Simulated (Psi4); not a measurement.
# P2 (diphosphorus): MP3/def2-TZVPPD

Aim: the vertical electron affinity of P2 (diphosphorus) at MP3/def2-TZVPPD, from 2 runs. 

The results are computed with Psi4 1.11.

**Experimental background.**

Diphosphorus, P₂: measured properties of the free molecule

All the values here are for P₂ in the gas and are taken from reference works.

Spectroscopy gives the geometry and the vibration of the molecule in its electronic ground state, X ¹Σg⁺. Ultraviolet spectroscopy puts the equilibrium P–P distance at 1.8931 Å [8]. Other compiled equilibrium distances are 1.8939 Å [5] and 1.89 Å [7], so the two more closely quoted lengths differ by 0.0008 Å. The harmonic vibrational constant ωₑ is given as 780.89 cm⁻¹ [5] and 780.8 cm⁻¹ [7]. Both are harmonic constants, to be compared with a calculated harmonic frequency; the observed fundamental lies a few cm⁻¹ lower because the bond is anharmonic.

Ionisation of the neutral molecule requires 10.53 eV [9] or 10.56 eV [7], a difference of 0.03 eV.

For dissociation into two phosphorus atoms, the energy D₀ of the ground state is 5.031 eV [5]. A second compilation gives a dissociation energy of 5.03 eV [6], and a third gives a P–P bond energy of 117 kcal/mol [4], or about 5.1 eV. D₀ is counted from the lowest vibrational level, so the well depth from a static calculation has to be reduced by the zero-point energy, about 0.05 eV, before the two are compared.

Thermochemical data give the enthalpy of formation of the gas from white phosphorus. The compiled values are 144.0 ± 2 kJ/mol at 298.15 K [3] and 143.65 ± 2.1 kJ/mol [1], which agree well within their uncertainties. An older value, 33.82 kcal/mol at 298.15 K [2], is lower by roughly 2 kJ/mol. White phosphorus is not the most stable form of the element, and a calculation that takes black phosphorus as its reference should give a larger enthalpy of formation.

Sources

[1] a printed reference work, on standard thermodynamic properties of minerals and elements
[2] a printed reference work, on heats and free energies of formation of compounds
[3] a printed reference work, on standard thermochemical values of elements and compounds
[4] a printed reference work, on lone pairs, electronegativity and diatomic bond energies
[5] a printed reference work, on spectroscopic constants of diatomic molecules
[6] a printed reference work, on electron affinities and diatomic molecule dissociation energies
[7] a printed reference work, on atomic polarizabilities and spectroscopic constants of diatomic molecules
[8] a printed reference work, on gas-phase molecular structures of inorganic molecules
[9] a printed reference work, on ionic radii, ionisation potentials and electron affinities

This is context; the session makes no direct comparison.

**1. Starting point**

P2 has 2 atoms, charge 0, and is taken as a singlet. SMILES: `P#P`. The bond length is the measured one.

Bond lengths: P1–P2 1.893 Å.

**2. The energy at MP3/def2-TZVPPD**

job.json

```json
{
 "schema_name": "qcschema_input",
 "schema_version": 1,
 "molecule": {
  "schema_name": "qcschema_molecule",
  "schema_version": 2,
  "symbols": ["P", "P"],
  "geometry": [0.0, 0.0, 0.0, 0.0, 0.0, 3.57800744],
  "molecular_charge": 0,
  "molecular_multiplicity": 1,
  "fix_symmetry": "c1"
 },
 "driver": "energy",
 "model": {
  "method": "mp3",
  "basis": "def2-TZVPPD"
 },
 "keywords": {
  "puream": true,
  "e_convergence": 1e-09,
  "d_convergence": 1e-08,
  "scf_type": "pk",
  "num_frozen_docc": 10,
  "mp_type": "conv"
 }
}
```

The run is started by

```bash
$ psi4 --qcschema job.json -n 1 --memory 1600MB
```

stdout:

```text
[...]
  Running in c1 symmetry.
[...]
  Nuclear repulsion =   62.884162141373302
[...]
  Multiplicity = 1
[...]
  Nalpha       = 15
  Nbeta        = 15
[...]
    Number of basis functions: 96
[...]
   @RHF iter   1:  -681.47027388327058   -6.21155e-01   2.49005e-03 ADIIS/DIIS
[...]
   @RHF iter   9:  -681.48112336882127   -9.20863e-12   4.38790e-09 DIIS
[...]
    Orbital Energies [Eh]
    ---------------------
    Doubly Occupied:
       1A    -79.971799     2A    -79.971790     3A     -7.516478
       4A     -7.515771     5A     -5.408827     6A     -5.407533
       7A     -5.407533     8A     -5.407280     9A     -5.407280
      10A     -5.406440    11A     -0.900207    12A     -0.606628
      13A     -0.407900    14A     -0.370630    15A     -0.370630
[...]
  @RHF Final Energy:  -681.48112336882127
   => Energetics <=
    Nuclear Repulsion Energy =             62.8841621413733023
    One-Electron Energy =               -1068.5771210383729795
    Two-Electron Energy =                 324.2118355281783124
    Total Energy =                       -681.4811233688213861
[...]
 Multipole Moments:
 ------------------------------------------------------------------------------------
     Multipole            Electronic (a.u.)      Nuclear  (a.u.)        Total (a.u.)
 ------------------------------------------------------------------------------------
 L = 1.  Multiply by 2.5417464519 to convert [e a0] to [Debye]
 Dipole X            :         -0.0000000            0.0000000           -0.0000000
 Dipole Y            :          0.0000000            0.0000000            0.0000000
 Dipole Z            :          0.0000000            0.0000000            0.0000000
 Magnitude           :                                                    0.0000000
[...]
	SCS-MP2 Total Energy (a.u.)        :  -681.75846208649546
	SOS-MP2 Total Energy (a.u.)        :  -681.75703842798600
[...]
	SOS-PI-MP2 Total Energy (a.u.)     :  -681.77826266330635
[...]
	MP2 Total Energy (a.u.)            :  -681.76130940351413
[...]
	SCS-MP3 Total Energy (a.u.)        :  -681.76274344806143
[...]
	MP3 Total Energy (a.u.)            :  -681.77843484977825
[...]
```

The result, in JSON:

```text
{
 "driver": "energy",
 "model": {
  "method": "mp3",
  "basis": "def2-TZVPPD"
 },
 "success": true,
 "return_result": -681.7784348497783,
 "properties": {
  "calcinfo_nbasis": 96,
  "calcinfo_nmo": 96,
  "calcinfo_nalpha": 15,
  "calcinfo_nbeta": 15,
  "calcinfo_natom": 2,
  "nuclear_repulsion_energy": 62.8841621413733,
  "return_energy": -681.7784348497783,
  "scf_one_electron_energy": -1068.577121038373,
  "scf_two_electron_energy": 324.2118355281783,
  "scf_dipole_moment": [-1.2472870680839566e-14, 4.402513116918104e-15, 1.3377632335220824e-12],
  "scf_total_energy": -681.4811233688213,
  "scf_iterations": 9,
  "mp2_same_spin_correlation_energy": -0.0679436814892758,
  "mp2_opposite_spin_correlation_energy": -0.21224235320362939,
  "mp2_singles_energy": 0.0,
  "mp2_doubles_energy": -0.2801860346929052,
  "mp2_correlation_energy": -0.28018603469286063,
  "mp2_total_energy": -681.7613094035141
 }
}
```

It took 9.3 s on 1 thread of Intel Xeon at 2.80GHz (Skylake/Cascade Lake), shared host; peak memory 0.88 GiB.

**3. The doublet anion**

calc.py

```python
import psi4

psi4.set_memory(1600000000)
psi4.set_num_threads(1)
psi4.core.set_output_file('output.dat', False)

m = psi4.geometry("""
-1 2
P
P 1 1.8934
symmetry c1
""")

psi4.set_options({
    'basis': 'def2-TZVPPD',
    'reference': 'uhf',
    'puream': True,
    'e_convergence': 1e-09,
    'd_convergence': 1e-08,
    'scf_type': 'pk',
    'num_frozen_docc': 10,
    'maxiter': 100,
    'mp_type': 'conv',
})

e = psi4.energy('mp3')
print(f'total energy {e:.8f} hartree = {e * 27.211386:.5f} eV')
```

The run is started by

```bash
$ python calc.py
```

output.dat:

```text
[...]
  Running in c1 symmetry.
[...]
  Nuclear repulsion =   62.884162036944126
[...]
  Multiplicity = 2
[...]
  Nalpha       = 16
  Nbeta        = 15
[...]
    Number of basis functions: 96
[...]
   @UHF iter   1:  -681.43130323627418   -5.82171e-01   3.48250e-03 ADIIS/DIIS
[...]
   @UHF iter  12:  -681.48557085134416   -3.41061e-12   2.68847e-09 DIIS
[...]
   @S^2 Observed:                7.827974209E-01
[...]
    Orbital Energies [Eh]
    ---------------------
    Alpha Occupied:
       1A    -79.708481     2A    -79.708471     3A     -7.255572
       4A     -7.254921     5A     -5.153387     6A     -5.153185
       7A     -5.148231     8A     -5.146950     9A     -5.146694
      10A     -5.145842    11A     -0.666077    12A     -0.396908
      13A     -0.190302    14A     -0.177444    15A     -0.138686
      16A     -0.031015
    Alpha Virtual:
      17A      0.230194    18A      0.238386    19A      0.281113
      20A      0.345654    21A      0.357740    22A      0.358302
      23A      0.392324    24A      0.396137    25A      0.402735
[...]
  @UHF Final Energy:  -681.48557085134416
   => Energetics <=
    Nuclear Repulsion Energy =             62.8841620369441259
    One-Electron Energy =               -1076.1608402823335382
    Two-Electron Energy =                 331.7911073940452980
    Total Energy =                       -681.4855708513441641
  UHF NO Occupations:
  HONO-2 :   14  A 1.9970663
  HONO-1 :   15  A 1.9894279
[...]
 Multipole Moments:
 ------------------------------------------------------------------------------------
     Multipole            Electronic (a.u.)      Nuclear  (a.u.)        Total (a.u.)
 ------------------------------------------------------------------------------------
 L = 1.  Multiply by 2.5417464519 to convert [e a0] to [Debye]
 Dipole X            :         -0.0000000            0.0000000           -0.0000000
 Dipole Y            :         -0.0000000            0.0000000           -0.0000000
 Dipole Z            :         -0.0000000            0.0000000           -0.0000000
 Magnitude           :                                                    0.0000000
[...]
	SCS-MP2 Total Energy (a.u.)        :  -681.76115560564995
	SOS-MP2 Total Energy (a.u.)        :  -681.75881431165544
[...]
	SOS-PI-MP2 Total Energy (a.u.)     :  -681.77983303937174
[...]
	MP2 Total Energy (a.u.)            :  -681.76583819363884
[...]
	SCS-MP3 Total Energy (a.u.)        :  -681.76673522385454
[...]
	MP3 Total Energy (a.u.)            :  -681.78815666645721
[...]
```

On the terminal:

```text
total energy -681.78815667 hartree = -18552.40070 eV
```

It took 21 s on 1 thread of Intel Xeon at 2.80GHz (Skylake/Cascade Lake), shared host; peak memory 0.87 GiB.

**4. What came out**

Level: MP3/def2-TZVPPD, 10 core orbitals frozen.

| quantity | value |
| --- | --- |
| singlet P2: total energy | -681.77843 Eh |
| singlet P2: HOMO energy (Hartree–Fock orbitals) | -10.09 eV |
| singlet P2: LUMO energy (Hartree–Fock orbitals) | 0.54 eV |
| singlet P2: HOMO–LUMO gap (Hartree–Fock orbitals) | 10.62 eV |
| singlet P2: correlation energy (10 core orbitals frozen) | -297.3 mEh |
| doublet anion: total energy | -681.78816 Eh |
| doublet anion: HOMO energy (Hartree–Fock orbitals) (highest over α and β) | -0.84 eV |
| doublet anion: LUMO energy (Hartree–Fock orbitals) (lowest over α and β) | 6.26 eV |
| doublet anion: correlation energy (10 core orbitals frozen) | -302.6 mEh |
| doublet anion: ⟨S²⟩ of the reference determinant | 0.783 |
| vertical electron affinity (to the doublet anion) | 0.265 eV |

At fixed nuclei the extra electron is bound by 0.26 eV (25.5 kJ/mol).
